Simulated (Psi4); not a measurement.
**PBE/aug-pcseg-3 (density fitting, sweep point 4) run of As2 (SMILES [As]#[As])**

What is the vertical singlet–triplet gap of As2 at PBE/aug-pcseg-3 (density fitting, sweep point 4)? Input form: a Python script.

The calculation is run with Psi4 1.11.

**What is known from experiment.**

The values describe the free arsenic dimer and come from reference works. For the ground state, X ¹Σg⁺, the compiled equilibrium bond length is 2.103 Å [1] and the compiled harmonic frequency ωe is 429.6 cm⁻¹ [1]. Both refer to the minimum of the potential curve, so a computed bond length and harmonic frequency can be set directly beside them.

The dissociation energy is given as 3.96 eV [1], 91 kcal/mol [3] and 91.6 kcal/mol [4], the last being an old compiled value. The three agree to within 1 kcal/mol, but reference works often draw on the same measurements, so this need not be independent confirmation. The energy is that of breaking the whole triple bond, and the separated atoms have to be computed in their spin-polarised quartet ground state.

The first ionisation potential is compiled as 9.69 eV [2]. It is a difference in total energy between cation and molecule, not an orbital energy.

The enthalpy of formation of the gas from the elements is listed as 53.30 kcal/mol at 0 K [5] and 53.1 kcal/mol at 298.15 K [5]. These are old values and later evaluations are lower, so neither is a sound benchmark. The comparison would also test the description of solid arsenic, the reference state, as much as that of the molecule.

Sources

[1] a printed reference work, on molecular orbitals and spectroscopic parameters of dimers
[2] a printed reference work, on ionic radii, ionisation potentials and electron affinities
[3] a printed reference work, on polar covalent bond energies of small molecules
[4] a printed reference work, on covalent bond energies and electronegativity of elements
[5] a printed reference work, on standard thermochemical data for arsenic and barium compounds

This is context; the session makes no direct comparison.

## Step 1: Starting point

As2: 2 atoms, total charge 0, spin state singlet. As SMILES, `[As]#[As]`. The shape comes from GFN2-xTB, which is rough for such elements, and wasn't checked as a minimum.

Bond lengths: As1–As2 2.094 Å.

## Step 2: The energy at PBE/aug-pcseg-3 (density fitting, sweep point 4)

The input, calc.py:

```python
import psi4

psi4.set_memory('1600 MB')
psi4.set_num_threads(1)
psi4.set_output_file('as2.out', False)

molecule = psi4.geometry("""
0 1
As     0.00000000     0.00000000     0.00000000
As     0.00000000     0.00000000     3.95702981
units au
symmetry c1
""")

psi4.set_options(dict(basis='aug-pcseg-3', reference='rks', puream=True, scf_type='df', dft_radial_points=99, dft_spherical_points=590))

E = psi4.energy('pbe')
print(f'pbe energy: {E:.10f} Eh')
for k, v in sorted(psi4.core.scalar_variables().items()):
    print(f'{k:45s} {v:18.10f}')
```

Started as:

```
$ python calc.py
```

as2.out, shortened:

```text
[...]
  Running in c1 symmetry.
[...]
  Nuclear repulsion =  275.206418017861722
[...]
  Multiplicity = 1
[...]
  Nalpha       = 33
  Nbeta        = 33
[...]
    Number of basis functions: 186
[...]
   @DF-RKS iter   1: -4468.62535515026775   -3.35468e+00   2.25986e-02 DIIS/ADIIS
[...]
   @DF-RKS iter   8: -4471.21743599621186   -7.22957e-09   9.47746e-08 DIIS
[...]
    Orbital Energies [Eh]
    ---------------------
    Doubly Occupied:
       1A   -424.030545     2A   -424.030544     3A    -53.143989
       4A    -53.143988     5A    -47.519239     6A    -47.519239
       7A    -47.519238     8A    -47.519238     9A    -47.517171
      10A    -47.517170    11A     -6.738553    12A     -6.738390
      13A     -4.841870    14A     -4.841870    15A     -4.841771
      16A     -4.841771    17A     -4.837149    18A     -4.835884
      19A     -1.519711    20A     -1.515782    21A     -1.515782
      22A     -1.515117    23A     -1.515117    24A     -1.514705
      25A     -1.514705    26A     -1.509056    27A     -1.509056
      28A     -1.504732    29A     -0.608705    30A     -0.440267
      31A     -0.250358    32A     -0.242594    33A     -0.242594
[...]
  @DF-RKS Final Energy: -4471.21743599621186
   => Energetics <=
    Nuclear Repulsion Energy =            275.2064180178617221
    One-Electron Energy =               -6779.4424343979753758
    Two-Electron Energy =                2198.5049006055696736
    DFT Exchange-Correlation Energy =    -165.4863202216671709
    Empirical Dispersion Energy =           0.0000000000000000
    VV10 Nonlocal Energy =                  0.0000000000000000
    Total Energy =                      -4471.2174359962118615
[...]
 Multipole Moments:
 ------------------------------------------------------------------------------------
     Multipole            Electronic (a.u.)      Nuclear  (a.u.)        Total (a.u.)
 ------------------------------------------------------------------------------------
 L = 1.  Multiply by 2.5417464519 to convert [e a0] to [Debye]
 Dipole X            :          0.0000000            0.0000000            0.0000000
 Dipole Y            :          0.0000000            0.0000000            0.0000000
 Dipole Z            :          0.0000329            0.0000000            0.0000329
 Magnitude           :                                                    0.0000329
[...]
```

Standard output:

```text
pbe energy: -4471.2174359962 Eh
CURRENT ENERGY                                  -4471.2174359962
CURRENT REFERENCE ENERGY                        -4471.2174359962
DD SOLVATION ENERGY                                 0.0000000000
DFT FUNCTIONAL TOTAL ENERGY                     -4471.2174359962
DFT TOTAL ENERGY                                -4471.2174359962
DFT VV10 ENERGY                                     0.0000000000
DFT XC ENERGY                                    -165.4863202217
GRID ELECTRONS ALPHA                               32.9999997826
GRID ELECTRONS BETA                                32.9999997826
GRID ELECTRONS TOTAL                               65.9999995653
NUCLEAR REPULSION ENERGY                          275.2064180179
ONE-ELECTRON ENERGY                             -6779.4424343980
PCM POLARIZATION ENERGY                             0.0000000000
PE ENERGY                                           0.0000000000
SCF ITERATION ENERGY                            -4471.2174359962
SCF ITERATIONS                                      8.0000000000
SCF TOTAL ENERGY                                -4471.2174359962
TWO-ELECTRON ENERGY                              2198.5049006056
XC GRID RADIAL POINTS                              99.0000000000
XC GRID SPHERICAL POINTS                          590.0000000000
XC GRID TOTAL POINTS                           114282.0000000000
```

It took 8.7 s on 1 thread of Intel Xeon 6975P-C (Granite Rapids), shared host; peak memory 0.93 GiB.

## Step 3: The triplet at the same level

The input, calc.py:

```python
import psi4

psi4.set_memory(1600000000)
psi4.set_num_threads(1)
psi4.set_output_file('output.dat', False)

molecule = psi4.geometry("""
0 3
As     0.00000000     0.00000000     0.00000000
As     0.00000000     0.00000000     3.95702981
units bohr
symmetry c1
""")

options = {'basis': 'aug-pcseg-3', 'reference': 'uks', 'puream': True, 'scf_type': 'df', 'dft_radial_points': 99, 'dft_spherical_points': 590, 'maxiter': 150}
psi4.set_options(options)

e_tot, wfn = psi4.energy("pbe", return_wfn=True)
print(f'total energy {e_tot:.8f} hartree = {e_tot * 27.211386:.5f} eV')
for k, v in sorted(psi4.core.scalar_variables().items()):
    print(f'{k:45s} {v:18.10f}')
```

Started as:

```
$ python calc.py
```

output.dat, shortened:

```text
[...]
  Running in c1 symmetry.
[...]
  Nuclear repulsion =  275.206418017861722
[...]
  Multiplicity = 3
[...]
  Nalpha       = 34
  Nbeta        = 32
[...]
    Number of basis functions: 186
[...]
   @DF-UKS iter   1: -4468.51220894385551   -3.24154e+00   2.26365e-02 ADIIS/DIIS
[...]
   @DF-UKS iter  11: -4471.12842347431251   -7.16727e-08   4.60303e-07 DIIS
[...]
   @S^2 Observed:                2.006048183E+00
[...]
    Orbital Energies [Eh]
    ---------------------
    Alpha Occupied:
       1A   -424.032850     2A   -424.032850     3A    -53.146613
       4A    -53.146613     5A    -47.522556     6A    -47.522555
       7A    -47.521751     8A    -47.521751     9A    -47.519842
      10A    -47.519842    11A     -6.742458    12A     -6.742291
      13A     -4.846376    14A     -4.846274    15A     -4.845208
      16A     -4.845107    17A     -4.841422    18A     -4.840137
      19A     -1.524713    20A     -1.520631    21A     -1.520560
      22A     -1.520360    23A     -1.519861    24A     -1.519841
      25A     -1.518761    26A     -1.514665    27A     -1.512947
      28A     -1.509175    29A     -0.635389    30A     -0.454086
      31A     -0.278383    32A     -0.259703    33A     -0.256580
      34A     -0.155952
[...]
  @DF-UKS Final Energy: -4471.12842347431251
   => Energetics <=
    Nuclear Repulsion Energy =            275.2064180178617221
    One-Electron Energy =               -6779.0884621084969694
    Two-Electron Energy =                2198.2825918113476291
    DFT Exchange-Correlation Energy =    -165.5289711950241838
    Empirical Dispersion Energy =           0.0000000000000000
    VV10 Nonlocal Energy =                  0.0000000000000000
    Total Energy =                      -4471.1284234743125126
[...]
 Multipole Moments:
 ------------------------------------------------------------------------------------
     Multipole            Electronic (a.u.)      Nuclear  (a.u.)        Total (a.u.)
 ------------------------------------------------------------------------------------
 L = 1.  Multiply by 2.5417464519 to convert [e a0] to [Debye]
 Dipole X            :          0.0000000            0.0000000            0.0000000
 Dipole Y            :         -0.0000000            0.0000000           -0.0000000
 Dipole Z            :         -0.0000023            0.0000000           -0.0000023
 Magnitude           :                                                    0.0000023
[...]
```

The script printed:

```text
total energy -4471.12842347 hartree = -121665.60139 eV
CURRENT ENERGY                                  -4471.1284234743
CURRENT REFERENCE ENERGY                        -4471.1284234743
DD SOLVATION ENERGY                                 0.0000000000
DFT FUNCTIONAL TOTAL ENERGY                     -4471.1284234743
DFT TOTAL ENERGY                                -4471.1284234743
DFT VV10 ENERGY                                     0.0000000000
DFT XC ENERGY                                    -165.5289711950
GRID ELECTRONS ALPHA                               33.9999997878
GRID ELECTRONS BETA                                31.9999997778
GRID ELECTRONS TOTAL                               65.9999995656
NUCLEAR REPULSION ENERGY                          275.2064180179
ONE-ELECTRON ENERGY                             -6779.0884621085
PCM POLARIZATION ENERGY                             0.0000000000
PE ENERGY                                           0.0000000000
SCF ITERATION ENERGY                            -4471.1284234743
SCF ITERATIONS                                     11.0000000000
SCF TOTAL ENERGY                                -4471.1284234743
TWO-ELECTRON ENERGY                              2198.2825918113
XC GRID RADIAL POINTS                              99.0000000000
XC GRID SPHERICAL POINTS                          590.0000000000
XC GRID TOTAL POINTS                           114282.0000000000
```

It took 14 s on 1 thread of Intel Xeon 6975P-C (Granite Rapids), shared host; peak memory 0.94 GiB.

## Step 4: Summary of results

At PBE/aug-pcseg-3 (density fitting, sweep point 4):

```
                                        quantity           value
                           singlet: total energy  -4471.21744 Eh
                          singlet: dipole moment          0.00 D
                            singlet: HOMO energy        -6.60 eV
                            singlet: LUMO energy        -3.43 eV
                          singlet: HOMO–LUMO gap         3.17 eV
                           triplet: total energy  -4471.12842 Eh
                          triplet: dipole moment          0.00 D
     triplet: HOMO energy (highest over α and β)        -4.24 eV
                                   triplet: ⟨S²⟩           2.006
vertical energy of the triplet above the singlet        2.422 eV
```

**Reading.** At this shape the triplet lies 2.42 eV (56 kcal/mol) above the singlet.
